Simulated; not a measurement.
# GeH4 (SMILES [H][Ge]([H])([H])[H]): levels of theory compared

Aim: a comparison of 6 runs (BHLYP/STO-3G, PBE0/STO-3G, UB3LYP/STO-3G, r2SCAN/STO-3G, CCSD/STO-3G, UCCSD(T)/STO-3G) of GeH4. 

Program for the calculation: unnamed code.

30 further runs of the same task are left out: 2 that didn't finish, 28 set aside as unsound or not needed.

**What is known from experiment.**

All the values below are taken from reference works and serve as general checks on a calculation rather than fine tests.

The Ge-H bond length of the tetrahedral molecule is given as 1.5251 Å, from infrared and Raman spectroscopy [2], and as 1.527 Å [1]. The two differ by about 0.002 Å, so either can serve as the reference for a computed geometry.

The fundamentals from vibrational spectroscopy are ν1 (a1) at 2106 cm⁻¹, ν2 (e) at 930.9 cm⁻¹, ν3 (t2) at 2113.6 cm⁻¹ and ν4 (t2) at 819.3 cm⁻¹ [3]. The antisymmetric stretch is also listed at 2114 cm⁻¹ [1]. In these older values the two stretches lie about 8 cm⁻¹ apart; later high-resolution work puts them closer still, within roughly 1 cm⁻¹, so their order is a poor test of a harmonic calculation. Against a static calculation, zero-point motion lengthens the bond by roughly 0.01 Å, and anharmonicity lowers the stretching fundamentals by roughly 80 cm⁻¹ from their harmonic values.

Soft X-ray absorption shows Ge 3p excitation lines at 124.7 and 129.7 eV [4]. These compare with energies of core-excited states, not with ground-state orbital energies.

The ⁷³Ge NMR shift is −283.7 ppm relative to Me4Ge [5], probably measured in the liquid or in solution rather than in the gas, so it is only a rough guide for the free molecule; a computed counterpart needs the shielding of both molecules at the same level of theory.

Two energies call for caution. The proton affinity, for formation of GeH5⁺, is 166.2 kcal/mol from work of 1980 [6]; it is tied to the scale of its time, and the later scale is higher. The first ionisation potential is listed as 11.33 eV [6], an old onset value well above the adiabatic threshold of about 10.5 eV from later photoionisation work, and it is not a sound reference for an adiabatic calculation.

Sources

[1] a printed reference work, on XH stretching frequencies of simple hydrides
[2] a printed reference work, on gas-phase molecular structures, bond lengths and angles
[3] a printed reference work, on vibrational frequencies of small polyatomic molecules
[4] a printed reference work, on synchrotron absorption and photoionization spectroscopy of molecules
[5] a printed reference work, on NMR chemical shifts of germanium, tin and lead
[6] a printed reference work, on gas-phase ion energetics and ionization potentials

The runs below aren't set against these values.

### Step 1. The system as given

GeH4 has 5 atoms, charge 0, and is taken as a singlet. As SMILES, `[H][Ge]([H])([H])[H]`. The H4–Ge1 distance was set to 2.965 Å, away from the relaxed value. At this shape a bond of the SMILES string is far longer than usual.

Bond lengths: Ge1–H2 1.482 Å, Ge1–H3 1.483 Å, Ge1–H5 1.483 Å. Angles: H2–Ge1–H3 109.4°, H2–Ge1–H5 109.5°, H3–Ge1–H5 109.5°.

### Step 2. The energy at BHLYP/STO-3G (run 1)

Contents of job.yaml:

```yaml
crystal:
  periodic: [false, false, false]
  atoms:
    - {symbol: Ge, position_ang: [0.707870, -1.213104, 0.473193]}
    - {symbol: H, position_ang: [0.719230, -1.231694, 1.955333]}
    - {symbol: H, position_ang: [2.102650, -1.203514, -0.030087]}
    - {symbol: H, position_ang: [-0.707610, 1.213950, -0.473620]}
    - {symbol: H, position_ang: [0.008860, -2.419814, -0.031167]}
basis:
  gaussian: {orbitals: STO-3G}
hamiltonian: {xc: {name: BHLYP}}
accuracy: high
```

Command:

```sh
$ dft run job.yaml --threads 1 --pin off --max-ram 2610MiB --events-out events.jsonl --progress --plain --runs-dir runs
```

Output:

```text
Warning: RAYON_NUM_THREADS=1 ignored (pool sized by the plan → 1); use --threads N
Functional definition: BHLYP
  name "BHLYP"
  parameter a = 0.5
  exchange = (1 - a)*b88_x + a*exact_x
  correlation = lyp_c
283 factors; integrals over basis functions are off by at most 7.7e-9 eV
mean field evaluation 1: about -55923.4110 eV, gradient 1.8e1 eV
mean field evaluation 2: about -55919.4922 eV, gradient 2.1e1 eV
mean field evaluation 4: about -55926.8647 eV, gradient 3.8e0 eV
mean field evaluation 8: about -55926.9700 eV, gradient 1.2e-1 eV
mean field evaluation 16: about -55926.9446 eV, gradient 3.2e-6 eV
mean field -55926.94464277 eV, -2055.2773069772 hartree, gradient 6.9e-8 eV, S^2 0.000000; 0 other end points of the search recorded, 0 dependent functions left out
reference -55926.94466102 eV, -2055.2773076478 hartree; 18, 18 occupied and 4, 4 virtual orbitals, 283 factors
Total energy: -55926.94466102 eV, -2055.2773076478 hartree
```

Run time: 0.78 s. Hardware: 1 thread of Intel Xeon Platinum 8375C at 2.90GHz (Ice Lake), shared host; peak memory 0.11 GiB.

### Step 3. The energy at PBE0/STO-3G (run 2)

Contents of run.yaml:

```yaml
crystal:
  periodic: [false, false, false]
  atoms:
    - {symbol: Ge, position_ang: [0.707870, -1.213104, 0.473193]}
    - {symbol: H, position_ang: [0.719230, -1.231694, 1.955333]}
    - {symbol: H, position_ang: [2.102650, -1.203514, -0.030087]}
    - {symbol: H, position_ang: [-0.707610, 1.213950, -0.473620]}
    - {symbol: H, position_ang: [0.008860, -2.419814, -0.031167]}
basis:
  gaussian:
    orbitals: STO-3G
accuracy: high
hamiltonian:
  xc: pbe0
```

Command:

```sh
$ dft run run.yaml --threads 1 --pin off --max-ram 2610MiB --events-out events.jsonl --progress --plain --runs-dir runs
```

Output:

```text
Warning: RAYON_NUM_THREADS=1 ignored (pool sized by the plan → 1); use --threads N
Functional definition: PBE0
  name "PBE0"
  parameter a = 0.25
  parameter kappa = 0.804
  parameter beta = 0.06672455060314922
  exchange = (1 - a)*pbe_x(kappa = kappa, mu = beta*pi^2/3) + a*exact_x
  correlation = pbe_c(beta = beta)
283 factors; integrals over basis functions are off by at most 7.7e-9 eV
mean field evaluation 1: about -55868.0929 eV, gradient 1.0e2 eV
mean field evaluation 2: about -55899.4540 eV, gradient 4.8e1 eV
mean field evaluation 4: about -55911.9765 eV, gradient 2.0e1 eV
mean field evaluation 8: about -55918.7845 eV, gradient 1.1e1 eV
mean field evaluation 16: about -55919.6699 eV, gradient 2.3e-8 eV
mean field -55919.66990219 eV, -2055.0099651919 hartree, gradient 2.3e-8 eV, S^2 0.000000; 0 other end points of the search recorded, 0 dependent functions left out
reference -55919.66990356 eV, -2055.0099652423 hartree; 18, 18 occupied and 4, 4 virtual orbitals, 283 factors
Total energy: -55919.66990356 eV, -2055.0099652423 hartree
```

It took 0.82 s on 1 thread of Intel Xeon Platinum 8375C at 2.90GHz (Ice Lake), shared host; peak memory 0.11 GiB.

Runs 3 to 5 aren't shown in full; the table further down has their settings and results.

### Step 4. The energy at UCCSD(T)/STO-3G (run 6)

Contents of input.yaml:

```yaml
crystal:
  periodic: [false, false, false]
  atoms:
    - {symbol: Ge, position_ang: [0.707870, -1.213104, 0.473193]}
    - {symbol: H, position_ang: [0.719230, -1.231694, 1.955333]}
    - {symbol: H, position_ang: [2.102650, -1.203514, -0.030087]}
    - {symbol: H, position_ang: [-0.707610, 1.213950, -0.473620]}
    - {symbol: H, position_ang: [0.008860, -2.419814, -0.031167]}
basis:
  gaussian: {orbitals: STO-3G}
magnetization: {spin_polarized: true, initial_magnetization: 0}
correlation: {method: ccsd_t, frozen_orbitals: {Ge: 9, H: 0}}
accuracy: high
scf: {omitted_lower_state_checks: [cluster_reference, increment]}
```

Command:

```sh
$ dft run input.yaml --threads 1 --pin off --max-ram 2610MiB --events-out events.jsonl --progress --plain --runs-dir runs
```

Output, shortened:

```text
Warning: RAYON_NUM_THREADS=1 ignored (pool sized by the plan → 1); use --threads N
Functional definition: HF
  name "HF"
[...]
283 factors; integrals over basis functions are off by at most 7.7e-9 eV
[...]
mean field -55890.04674249 eV, -2053.9213341521 hartree, gradient 2.8e-8 eV, S^2 0.950167; 5 other end points of the search recorded, 0 dependent functions left out
9 core orbitals not correlated: weight in the atoms' cores, before any rotation towards them, 1.000 or more for the frozen orbitals, at most 0.000 for the correlated occupied ones
reference -55890.04674249 eV, -2053.9213341521 hartree; 9, 9 occupied and 4, 4 virtual orbitals, 283 factors
second order -0.88216315 eV of doubles, -0.00000000 eV of singles
cycle   1  -1.16632008 eV  change   -2.8e-1 eV  update   4.6e-2
[...]
cycle  28  -1.49233784 eV  change   7.9e-10 eV  update  2.7e-10
perturbative correction -0.04200401 eV, -0.0015436188 hartree
WARN: these amplitudes may be one of several solutions (largest doubles amplitude 0.58, level shift 0.00 eV)
Total energy: -55891.58108434 eV, -2053.9777201751 hartree
Checks for a lower state left out: cluster_reference, increment
```

Wall time 0.38 s (1 thread of Intel Xeon Platinum 8375C at 2.90GHz (Ice Lake), shared host).

### Step 5. All runs side by side

| run | level | frozen core orbitals | energy (Eh) | wall time |
| --- | --- | --- | --- | --- |
| 1 | BHLYP/STO-3G | – | -2055.277308 | 0.78 s |
| 2 | PBE0/STO-3G | – | -2055.009965 | 0.82 s |
| 3 | UB3LYP/STO-3G | – | -2055.261130 | 3.3 s |
| 4 | r2SCAN/STO-3G | – | -2055.309182 | 2.2 s |
| 5 | CCSD/STO-3G | 9 | -2053.976532 | 0.18 s |
| 6 | UCCSD(T)/STO-3G | 9 | -2053.977720 | 0.38 s |

### Step 6. Outcome

| quantity | value |
| --- | --- |
| run 6: total energy | -2053.97772 Eh |
| run 6: correlation energy (9 core orbitals frozen) | -56.4 mEh |
| run 6: (T) correction | -1.54 mEh |
| run 6: ⟨S²⟩ of the reference determinant | 0.950 |
| run 6: T1 diagnostic | 0.033 |

Totals of different functionals can't be ranked against each other. In run 5 the log says that unrestricted orbitals would lower the reference, so the values rest on an unstable closed-shell determinant (other closed-shell runs at this shape may share the fault). In runs 1, 2, 3, 4, 5, 6 the basis is minimal, so the values are rough. In runs 1, 2, 4, 5 a closed-shell determinant meets a far-stretched bond, which it describes badly. Spin contamination of the reference: run 6 ⟨S²⟩ = 0.95, run 3 ⟨S²⟩ = 0.80. Where it is this large, the reference is a mixture of spin states, and values that rest on it are in doubt. All runs together took 7.7 s, the longest 3.3 s.
